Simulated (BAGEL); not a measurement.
# HF/3-21G (density fitting with qzvpp-jkfit) run of GeH3Br (GeBrH3)

Aim: the vertical singlet–triplet gap of GeH3Br (GeBrH3) at HF/3-21G (density fitting with qzvpp-jkfit), from 2 runs. 

The calculation is run with BAGEL 1.2.2.

20 further runs of the same task are left out: 5 that didn't finish, 15 set aside as unsound or not needed.

**What is known from experiment.**

The values concern the free molecule in the gas phase, which has $C_{3v}$ symmetry and therefore three $a_1$ and three doubly degenerate $e$ fundamentals. A reference work on vibrational spectroscopy gives all six. The Ge–H stretches are at $2116\ \mathrm{cm^{-1}}$ ($\nu_1$, $a_1$) and $2127.0\ \mathrm{cm^{-1}}$ ($\nu_4$, $e$) [1]. The GeH$_3$ deformations follow at $833\ \mathrm{cm^{-1}}$ ($\nu_2$, $a_1$) and $871.4\ \mathrm{cm^{-1}}$ ($\nu_5$, $e$), and the GeH$_3$ rock at $578.1\ \mathrm{cm^{-1}}$ ($\nu_6$, $e$) [1]. The Ge–Br stretch is the lowest, at $305\ \mathrm{cm^{-1}}$ ($\nu_3$, $a_1$) [1]. These are observed fundamentals, not harmonic wavenumbers. The difference matters most for the two Ge–H stretches, where anharmonicity places the fundamental below the harmonic value by some tens of $\mathrm{cm^{-1}}$, more than the separation between the two modes.

For the Ge–Br bond length, one reference work gives $2.297\ \mathrm{Å}$ [2], and another gives $2.299\ \mathrm{Å}$, from microwave and infrared spectroscopy [3]. The two compiled values differ by only $0.002\ \mathrm{Å}$. They serve to check a calculated bond length to about a hundredth of an ångström, but not to decide between methods whose results differ by a few thousandths.

Sources

[1] a printed reference work, on vibrational frequencies of small polyatomic molecules
[2] a printed reference work, on bond lengths, covalent radii and electronegativity differences
[3] a printed reference work, on gas-phase molecular structures, bond lengths and angles

This is context; the session makes no direct comparison.

### 1 The structure to begin with

GeH3Br: 5 atoms, total charge 0, spin state singlet. SMILES: `[H][Ge]([H])([H])[Br]`. The shape comes from GFN2-xTB, which is rough for such elements, and wasn't checked as a minimum.

Bond lengths: Ge1–Br2 2.258 Å, Ge1–H3 1.499 Å, Ge1–H4 1.499 Å, Ge1–H5 1.499 Å. Angles: Br2–Ge1–H3 107.3°, Br2–Ge1–H4 107.3°, Br2–Ge1–H5 107.2°, H3–Ge1–H4 111.6°, H3–Ge1–H5 111.6°, H4–Ge1–H5 111.6°.

### 2 The energy at HF/3-21G (density fitting with qzvpp-jkfit)

job.json

```json
{ "bagel": [

{
  "title": "molecule",
  "basis": "3-21g",
  "df_basis": "qzvpp-jkfit",
  "angstrom": "true",
  "geometry": [
    { "atom": "Ge", "xyz": [   -0.000710,    0.002030,   -0.184820 ] },
    { "atom": "Br", "xyz": [    0.012120,   -0.020250,    2.073140 ] },
    { "atom": "H", "xyz": [    1.427480,    0.010840,   -0.638550 ] },
    { "atom": "H", "xyz": [   -0.723430,    1.242790,   -0.613540 ] },
    { "atom": "H", "xyz": [   -0.715460,   -1.235420,   -0.636230 ] }
  ]
},
{ "title": "hf" },
{ "title": "print", "file": "orbitals.molden", "orbitals": "true" }

]}
```

On the command line:

```console
$ BAGEL_NUM_THREADS=1 BAGEL job.json > job.out
```

The program printed:

```text
* using 1 threads per process

  ===============================================================
  ===============================================================

  *** Geometry ***

  { "atom" : "Ge", "xyz" : [     -0.001342,      0.003836,     -0.349259 ] },
  { "atom" : "Br", "xyz" : [      0.022903,     -0.038267,      3.917667 ] },
  { "atom" : "H", "xyz" : [      2.697546,      0.020485,     -1.206685 ] },
  { "atom" : "H", "xyz" : [     -1.367085,      2.348533,     -1.159423 ] },
  { "atom" : "H", "xyz" : [     -1.352023,     -2.334605,     -1.202300 ] },

  Number of auxiliary basis functions:      586

  Since a DF basis is specified, we compute 2- and 3-index integrals:
    o Being stored without compression. Storage requirement is 0.012 GB

  Number of basis functions:       50
  Number of electrons      :       70

    * METHOD: MOLECULE                             0.46

  *** RHF ***

  === Nuclear Repulsion ===
   315.1753964763

      * DIIS with orbital gradients will be used.

  === RHF iteration (3-21g) ===
      0      -4627.10098713          0.00664454           0.12
      1      -4627.13101562          0.00180739           0.09
      2      -4627.13280972          0.00039360           0.11
      3      -4627.13291808          0.00003517           0.14
      4      -4627.13291969          0.00001218           0.13
      5      -4627.13291985          0.00000256           0.10
      6      -4627.13291986          0.00000031           0.13
      7      -4627.13291986          0.00000004           0.13
      8      -4627.13291986          0.00000001           0.12
    * SCF iteration converged.

    * Permanent dipole moment:
           (    0.005035,    -0.010713,     1.035170) a.u.

    * METHOD: HF                                   1.50

    * METHOD: PRINT                                0.02

  ===============================================================
```

It took 2.7 s on 1 thread of AMD EPYC 7R43 (Zen 3), shared host; peak memory 0.098 GiB.

### 3 The triplet, same level

job.json: that of step 2 with these lines changed.

```diff
@@ -15,3 +15,3 @@
 },
-{ "title": "hf" },
+{ "title": "uhf", "nopen": 2 },
 { "title": "print", "file": "orbitals.molden", "orbitals": "true" }
```

On the command line:

```console
$ BAGEL_NUM_THREADS=1 BAGEL job.json > job.out
```

The program printed:

```text
* using 1 threads per process

  ===============================================================
  ===============================================================

  *** Geometry ***

  { "atom" : "Ge", "xyz" : [     -0.001342,      0.003836,     -0.349259 ] },
  { "atom" : "Br", "xyz" : [      0.022903,     -0.038267,      3.917667 ] },
  { "atom" : "H", "xyz" : [      2.697546,      0.020485,     -1.206685 ] },
  { "atom" : "H", "xyz" : [     -1.367085,      2.348533,     -1.159423 ] },
  { "atom" : "H", "xyz" : [     -1.352023,     -2.334605,     -1.202300 ] },

  Number of auxiliary basis functions:      586

  Since a DF basis is specified, we compute 2- and 3-index integrals:
    o Being stored without compression. Storage requirement is 0.012 GB

  Number of basis functions:       50
  Number of electrons      :       70

    * METHOD: MOLECULE                             0.50

  *** Open-shell HF ***

  === Nuclear Repulsion ===
   315.1753964763

      * DIIS with orbital gradients will be used.

  === UHF iteration (3-21g) ===
      0      -4626.81762517          0.01404213           0.23
      1      -4626.86667421          0.00625645           0.22
      2      -4626.88178317          0.00392951           0.22
      3      -4626.88852494          0.00284645           0.25
      4      -4626.89562490          0.00109592           0.22
      5      -4626.89614241          0.00026133           0.22
      6      -4626.89641071          0.00008084           0.22
      7      -4626.89647967          0.00004842           0.22
      8      -4626.89649826          0.00002704           0.22
      9      -4626.89650080          0.00001675           0.22
     10      -4626.89650117          0.00001216           0.23
     11      -4626.89650140          0.00000551           0.22
     12      -4626.89650148          0.00000266           0.22
     13      -4626.89650152          0.00000144           0.22
     14      -4626.89650153          0.00000077           0.21
     15      -4626.89650153          0.00000037           0.16
     16      -4626.89650153          0.00000031           0.17
     17      -4626.89650153          0.00000030           0.16
     18      -4626.89650153          0.00000029           0.16
     19      -4626.89650153          0.00000029           0.16
     20      -4626.89650153          0.00000029           0.16
     21      -4626.89650153          0.00000029           0.16
     22      -4626.89650153          0.00000029           0.16
     23      -4626.89650153          0.00000029           0.15
     24      -4626.89650154          0.00000029           0.15
     25      -4626.89650154          0.00000029           0.16
     26      -4626.89650155          0.00000029           0.16
     27      -4626.89650158          0.00000029           0.17
     28      -4626.89650158          0.00000029           0.15
     29      -4626.89650164          0.00000040           0.16
     30      -4626.89650164          0.00000032           0.19
     31      -4626.89650164          0.00000031           0.20
     32      -4626.89650164          0.00000028           0.22
     33      -4626.89650179          0.00001807           0.18
     34      -4626.89650178          0.00000147           0.16
     35      -4626.89650173          0.00000046           0.16
     36      -4626.89650190          0.00000751           0.16
     37      -4626.89650183          0.00000197           0.16
     38      -4626.89650174          0.00000047           0.17
     39      -4626.89650179          0.00000028           0.16
     40      -4626.89650178          0.00000025           0.16
     41      -4626.89650181          0.00000025           0.16
     42      -4626.89650183          0.00000024           0.16
     43      -4626.89650186          0.00000035           0.15
     44      -4626.89650191          0.00000024           0.16
     45      -4626.89650203          0.00000404           0.16
     46      -4626.89650202          0.00000253           0.16
     47      -4626.89650209          0.00000452           0.16
     48      -4626.89650211          0.00000277           0.16
     49      -4626.89650214          0.00000149           0.18
     50      -4626.89650213          0.00000142           0.17
     51      -4626.89650216          0.00000625           0.17
     52      -4626.89650214          0.00000037           0.16
     53      -4626.89650217          0.00000063           0.15
     54      -4626.89650219          0.00000059           0.16
     55      -4626.89650223          0.00000278           0.17
     56      -4626.89650222          0.00000086           0.16
     57      -4626.89650223          0.00000080           0.16
     58      -4626.89650223          0.00000024           0.16
     59      -4626.89650223          0.00000375           0.16
     60      -4626.89650224          0.00000019           0.16
     61      -4626.89650224          0.00000008           0.16
     62      -4626.89650224          0.00000022           0.15
     63      -4626.89650224          0.00000003           0.16
     64      -4626.89650224          0.00000001           0.16
    * SCF iteration converged.

    * S^2 (UHF) is 2.0070

    * Permanent dipole moment:
           (    0.027570,     0.045952,    -1.317530) a.u.

    * METHOD: UHF                                 11.84

    * METHOD: PRINT                                0.01

  ===============================================================
```

Run time: 13 s. Hardware: 1 thread of AMD EPYC 7R43 (Zen 3), shared host; peak memory 0.1 GiB.

### 4 Summary of results

Level: HF/3-21G (density fitting with qzvpp-jkfit).

```
                                        quantity           value
                           singlet: total energy  -4627.13292 Eh
                          singlet: dipole moment          2.63 D
                            singlet: HOMO energy       -10.94 eV
                            singlet: LUMO energy         2.97 eV
                          singlet: HOMO–LUMO gap        13.91 eV
                           triplet: total energy  -4626.89650 Eh
                          triplet: dipole moment          3.35 D
                                   triplet: ⟨S²⟩           2.007
vertical energy of the triplet above the singlet        6.433 eV
```

**Reading.** At this shape the triplet lies 6.43 eV (621 kJ/mol) above the singlet.
